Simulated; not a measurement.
# InP: the cost of one run

Program: an electronic-structure code. Level of theory: DFT PBE, scalar-relativistic, plane waves, PAW. These are calculated values, not measurements.

The COD entry's cell or inner coordinates are ideal or old and differ from later refinements, so a difference from it is no clean test against experiment.

1 further run of the same task is left out (set aside as unsound or not needed).

**1. The starting structure**

Symmetry: F-43m, No. 216, cubic system. Conventional cell: a = 5.861 Å, b = 5.861 Å, c = 5.861 Å, α = 90.00°, β = 90.00°, γ = 90.00°. In (site symmetry -43m) has 4 P at 2.54 Å as nearest neighbours. P (site symmetry -43m) has 4 In at 2.54 Å as nearest neighbours.

Structure file:

```
In P
1.0
     0.00000    2.93050    2.93050
     2.93050    0.00000    2.93050
     2.93050    2.93050    0.00000
In P
1 1
Direct
  0.00000 0.00000 0.00000
  0.75000 0.75000 0.75000
```

Source of the structure: the Crystallography Open Database.

**8. Setting up the map**

The energy is mapped over two normal modes frozen in (zone-centre modes of the cell shown).

First coordinate, amplitude of mode 4 (284 cm⁻¹), largest displacement: 11 values from −0.227 Å. Second coordinate, amplitude of mode 5 (284 cm⁻¹), largest displacement: 11 values from −0.227 Å.

Nothing else is relaxed (the cell and all other modes fixed). Energies count from the relaxed high-symmetry cell. Points are written as (first, second).

The patterns, per unit of each coordinate (Å):

```
atom      x1     y1     z1     x2     y2      z2
 In1  -0.270  0.000  0.000  0.000  0.000  -0.270
  P2   1.000  0.000  0.000  0.000  0.000   1.000
```

(The set-up runs are not shown.)

**9. Point (−0.136 Å, −0.136 Å)**

The input, input.yaml:

```yaml
crystal:
  lattice:
    - [0.0, 2.9801820674, 2.9801820674]
    - [2.9801820674, 0.0, 2.9801820674]
    - [2.9801820674, 2.9801820674, 0.0]
  atoms:
    - { symbol: In, position: [0.0, 0.0123287285, 0.0] }
    - { symbol: P, position: [0.75, 0.7042980942, 0.75] }
basis:
  ecutwfc: 420
kpoints:
  mp_grid: { grid: [10, 10, 10] }
hamiltonian:
  xc: pbe
  pseudopotentials: { kind: paw, paw: { folder: soft_1 } }
scf:
  occupations: { method: gaussian, width: 0.05 }
output:
  forces: true
  stress: true
  eigenvalues: true
```

Started as:

```console
$ dft run input.yaml --threads 1 --pin off --max-ram 2048MiB --backend cpu --events-out ev --progress --plain --runs-dir out
```

Q: Estimate wall time and peak memory on 1 thread of AMD EPYC 9R45 (Zen 5), shared host.

About 5.4 s, with a peak of 0.56 GiB.
